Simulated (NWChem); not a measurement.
# CF4 (tetrafluoromethane): levels of theory compared

Aim: a comparison of 6 runs (HF/STO-3G, HF/3-21G, HF/def2-SVP, CAM-B3LYP/6-311+G**, B3LYP/def2-SVP, BP86/6-31+G*) of CF4 (tetrafluoromethane). 

The results are computed with NWChem 7.3.0.

**What is known from experiment.**

Reference works give the enthalpy of formation of the gas from the elements as −933.03 kJ/mol under standard conditions [1] and as −933.2 kJ/mol [2]; a compiled value for 0 K is −927.9 kJ/mol [3]. The last is the closest to a calculated reaction energy, but it still contains zero-point motion. That of the molecule amounts to roughly 45 kJ/mol and is offset only in part by that of the elements.

The mean static polarisability, from the dielectric constant, is compiled as 4.270 × 10⁻⁴⁰ C² m² J⁻¹ [5]. A compiled polarisability volume of 38.38 × 10⁻²⁵ cm³ [6] is the same quantity in other units, and the two agree. A dielectric measurement also takes in the vibrational polarisation, which is large for the strongly polar C–F bonds, so a purely electronic polarisability at fixed nuclei lies lower.

The compiled proton affinity is 529.3 kJ/mol [4]. X-ray photoelectron spectroscopy of the free molecule gave a C 1s binding energy of 301.8 ± 0.2 eV, a compiled value from work of 1970 [7].

Two values are less secure. The compiled F 1s binding energy, 695.0 ± 0.2 eV by the same technique [7], is an old one and lies somewhat below later determinations. The first ionisation energy is compiled as 16.0 eV [8], but CF₄⁺ dissociates promptly to CF₃⁺ and F, so this figure is unsuitable for comparison with an adiabatic energy.

Sources

[1] a printed reference work, on standard thermodynamic data of inorganic and organic substances
[2] a printed reference work, on thermochemical and physical properties of inorganic compounds
[3] a printed reference work, on standard thermodynamic properties of substances
[4] a printed reference work, on gas-phase proton affinities of small molecules
[5] a printed reference work, on molecular polarisabilities and hyperpolarisabilities of small molecules
[6] a printed reference work, on physical properties of adsorbate gases and vapors
[7] a printed reference work, on core-level binding energies of small gas molecules
[8] a printed reference work, on ionization and energy loss in detector gases

This is context; the session makes no direct comparison.

## (1) The molecule

CF4 has 5 atoms, charge 0, and is taken as a singlet. As SMILES, `FC(F)(F)F`. The shape is that of a PBE0-D4/def2-TZVP optimisation.

Bond lengths: F1–C2 1.318 Å, C2–F3 1.318 Å, C2–F4 1.318 Å, C2–F5 1.318 Å. Angles: F1–C2–F3 109.5°, F1–C2–F4 109.5°, F1–C2–F5 109.5°, F3–C2–F4 109.5°, F3–C2–F5 109.5°, F4–C2–F5 109.5°.

## (2) Energy and gradient at HF/STO-3G (run 1)

The input, work.nw:

```
echo
START work
memory total 2200 mb
GEOMETRY noautosym nocenter noautoz
   F     -0.850100     0.025300     0.989500
   C      0.010000    -0.014700    -0.008300
   F      1.157500    -0.501300     0.420100
   F     -0.464000    -0.786000    -0.966200
   F      0.196600     1.203000    -0.476700
END
BASIS spherical bse
   * library STO-3G
END
SCF
   thresh 1e-08
   maxiter 80
END
TASK scf gradient
```

Run with:

```
$ nwchem work.nw > work.out
```

The program printed:

```text
[...]
  functions       =    25
[...]
  wavefunction    = RHF
[...]
         Total SCF energy =   -429.569073547255
      One-electron energy =  -1013.824094829348
      Two-electron energy =    378.034951132269
 Nuclear repulsion energy =    206.220070149824
        Time for solution =      0.5s
[...]
                         RHF ENERGY GRADIENTS
    atom               coordinates                        gradient
                 x          y          z           x          y          z
   1 F      -1.606456   0.047810   1.869884    0.044903  -0.002106  -0.052091
   2 C       0.018897  -0.027779  -0.015685   -0.000006   0.000063   0.000054
   3 F       2.187358  -0.947320   0.793874   -0.059878   0.025379  -0.022352
   4 F      -0.876833  -1.485325  -1.825853    0.024718   0.040218   0.049955
   5 F       0.371520   2.273340  -0.900832   -0.009737  -0.063555   0.024433
[...]
```

Wall time 1.3 s (1 thread of Intel Xeon Platinum 8559C (Emerald Rapids), shared host); peak memory 0.096 GiB.

## (3) Energy and forces at HF/3-21G (run 2)

The input, cf4.xyz:

```xyz
5
CF4
F     -0.850100     0.025300     0.989500
C      0.010000    -0.014700    -0.008300
F      1.157500    -0.501300     0.420100
F     -0.464000    -0.786000    -0.966200
F      0.196600     1.203000    -0.476700
```

The input, run.py:

```python
from ase.io import read
from ase.calculators.nwchem import NWChem

system = read('cf4.xyz')

calc = NWChem(
    label='cf4',
    theory='scf',
    memory='2200 mb',
    basis='3-21G',
    basispar='spherical bse',
    scf={'nopen': '0', 'rhf': None, 'thresh': '1e-08', 'maxiter': '80'},
)
system.calc = calc

forces = system.get_forces()
print(f"energy = {system.get_potential_energy():.6f} eV")
print("forces (eV/A):")
for s, f in zip(system.symbols, forces):
    print(f"{s:2s} {f[0]:10.5f} {f[1]:10.5f} {f[2]:10.5f}")
print("dipole (e A):", system.get_dipole_moment().round(4))
```

Run with:

```
$ export ASE_NWCHEM_COMMAND="nwchem PREFIX.nwi > PREFIX.nwo"
$ python run.py
```

The program printed:

```text
energy = -11790.586732 eV
forces (eV/A):
F    -0.30956    0.01538    0.35908
C     0.00021   -0.00314   -0.00237
F     0.41199   -0.17406    0.15365
F    -0.16959   -0.27578   -0.34283
F     0.06690    0.43760   -0.16758
dipole (e A): [-0.      0.0001  0.0001]
```

The calculator wrote cf4.nwi:

```
title "cf4"

permanent_dir cf4

scratch_dir cf4

start cf4

geometry units angstrom nocenter noautosym noautoz
  F  -8.5009999999999997e-01 2.5300000000000000e-02 9.8950000000000005e-01
  C  1.0000000000000000e-02 -1.4700000000000000e-02 -8.3000000000000001e-03
  F  1.1575000000000000e+00 -5.0129999999999997e-01 4.2009999999999997e-01
  F  -4.6400000000000002e-01 -7.8600000000000003e-01 -9.6619999999999995e-01
  F  1.9660000000000000e-01 1.2030000000000001e+00 -4.7670000000000001e-01
end

memory 2200 mb

basis spherical bse noprint
   * library 3-21G
end

scf
  nopen 0
  rhf
  thresh 1e-08
  maxiter 80
end

task scf gradient
```

cf4.nwo, shortened:

```text
[...]
      One-electron energy =  -1013.597709672994
[... 1 line left out ...]
 Nuclear repulsion energy =    206.220070149824
[... 39 lines left out ...]
                       ROHF Final Molecular Orbital Analysis
[... 194 lines left out ...]
     1   1 0 0     -0.000004      0.000000      0.793685
[...]
  wavefunction    =   RHF
                         RHF ENERGY GRADIENTS
    atom               coordinates                        gradient
                 x          y          z           x          y          z
   1 F      -1.606456   0.047810   1.869884    0.006020  -0.000299  -0.006983
   2 C       0.018897  -0.027779  -0.015685   -0.000004   0.000061   0.000046
   3 F       2.187358  -0.947320   0.793874   -0.008012   0.003385  -0.002988
   4 F      -0.876833  -1.485325  -1.825853    0.003298   0.005363   0.006667
   5 F       0.371520   2.273340  -0.900832   -0.001301  -0.008510   0.003259
[...]
```

Wall time 2.1 s (1 thread of Intel Xeon Platinum 8559C (Emerald Rapids), shared host); peak memory 0.094 GiB.

Runs 3 to 5 aren't shown in full; the table further down has their settings and results.

## (4) Energy and forces at BP86/6-31+G(d) (spherical functions) (run 6)

The input, sp.xyz:

```xyz
5

F     -0.850100     0.025300     0.989500
C      0.010000    -0.014700    -0.008300
F      1.157500    -0.501300     0.420100
F     -0.464000    -0.786000    -0.966200
F      0.196600     1.203000    -0.476700
```

The input, sp.nw:

```
start sp
memory total 2200 mb

geometry units angstroms noautosym nocenter noautoz
  load sp.xyz
end

basis "ao basis" spherical bse
  * library 6-31+G*
end

dft
  xc becke88 perdew86
  mult 1
  grid fine
  convergence energy 1e-08
  iterations 100
  mulliken
end

task dft gradient
```

Run with:

```
$ nwchem sp.nw > sp.out
```

The program printed:

```text
[...]
          Wavefunction type:  closed shell.
          No. of atoms     :     5
          No. of electrons :    42
[...]
          Charge           :     0
          Spin multiplicity:     1
[...]
          AO basis - number of functions:    90
[...]
              XC Information
              --------------
                    Becke 1988 Exchange Functional  1.000
                Perdew 1981 Correlation Functional  1.000 local
                Perdew 1986 Correlation Functional  1.000 non-local
[...]
 d= 0,ls=0.0,diis     1   -437.2710599629 -6.43D+02  2.33D-02  2.24D+00     1.4
[...]
 d= 0,ls=0.0,diis     7   -437.5006855651 -1.31D-09  9.29D-07  3.10D-08     7.3
         Total DFT energy =     -437.500685565114
      One electron energy =    -1016.795916903847
           Coulomb energy =      420.311226489116
    Exchange-Corr. energy =      -47.236065300207
 Nuclear repulsion energy =      206.220070149824
[...]
      Total Density - Mulliken Population Analysis
     ---------------------------------------------
    Atom       Charge   Shell Charges
 -----------   ------   -------------------------------------------------------
    1 F    9     9.28   2.00  0.94  3.31  1.04  1.82  0.01  0.14  0.02
    2 C    6     4.88   2.00  0.69  1.84 -0.11  0.20 -0.00  0.04  0.23
    3 F    9     9.28   2.00  0.94  3.31  1.04  1.82  0.01  0.14  0.02
    4 F    9     9.28   2.00  0.94  3.31  1.04  1.82  0.01  0.14  0.02
    5 F    9     9.28   2.00  0.94  3.31  1.04  1.82  0.01  0.14  0.02
[...]
  wavefunction    = closed shell
                         DFT ENERGY GRADIENTS
    atom               coordinates                        gradient
                 x          y          z           x          y          z
   1 F      -1.606456   0.047810   1.869884    0.019694  -0.000932  -0.022846
   2 C       0.018897  -0.027779  -0.015685   -0.000003   0.000046   0.000034
   3 F       2.187358  -0.947320   0.793874   -0.026260   0.011124  -0.009802
   4 F      -0.876833  -1.485325  -1.825853    0.010837   0.017633   0.021905
   5 F       0.371520   2.273340  -0.900832   -0.004269  -0.027871   0.010708
[...]
```

Run time: 11 s. Hardware: 1 thread of Intel Xeon Platinum 8559C (Emerald Rapids), shared host; peak memory 0.11 GiB.

## (5) Overview of the runs

```csv
run,level,iteration cap,module,energy (Eh),dipole moment (D),HOMO energy (eV),LUMO energy (eV),wall time
1,HF/STO-3G,80,scf,-429.569074,0.00,-13.30,16.78,1.3 s
2,HF/3-21G,80,scf,-433.296074,0.00,-18.44,11.34,2.1 s
3,HF/def2-SVP,80,scf,-435.294554,–,–,–,4.5 s
4,CAM-B3LYP/6-311+G**,100,dft,-437.528079,–,–,–,77 s
5,B3LYP/def2-SVP,100,dft,-437.152793,0.00,-11.99,4.82,10 s
6,BP86/6-31+G* (spherical functions),100,dft,-437.500686,0.00,-10.54,0.25,11 s
```

## (6) Outcome

```
                       quantity          value
            run 6: total energy  -437.50069 Eh
           run 6: dipole moment         0.00 D
             run 6: HOMO energy      -10.54 eV
             run 6: LUMO energy        0.25 eV
           run 6: HOMO–LUMO gap       10.79 eV
run 6: largest force on an atom     1.552 eV/Å
```

Over runs 1, 2, 5, 6 the HOMO–LUMO gap runs from 10.79 eV (BP86/6-31+G*) to 30.08 eV (HF/STO-3G). The two ends differ in method and basis. Totals of different functionals can't be ranked against each other. In run 1 the basis is minimal, so the values are rough. All runs together took 1.8 min, the longest 77 s.
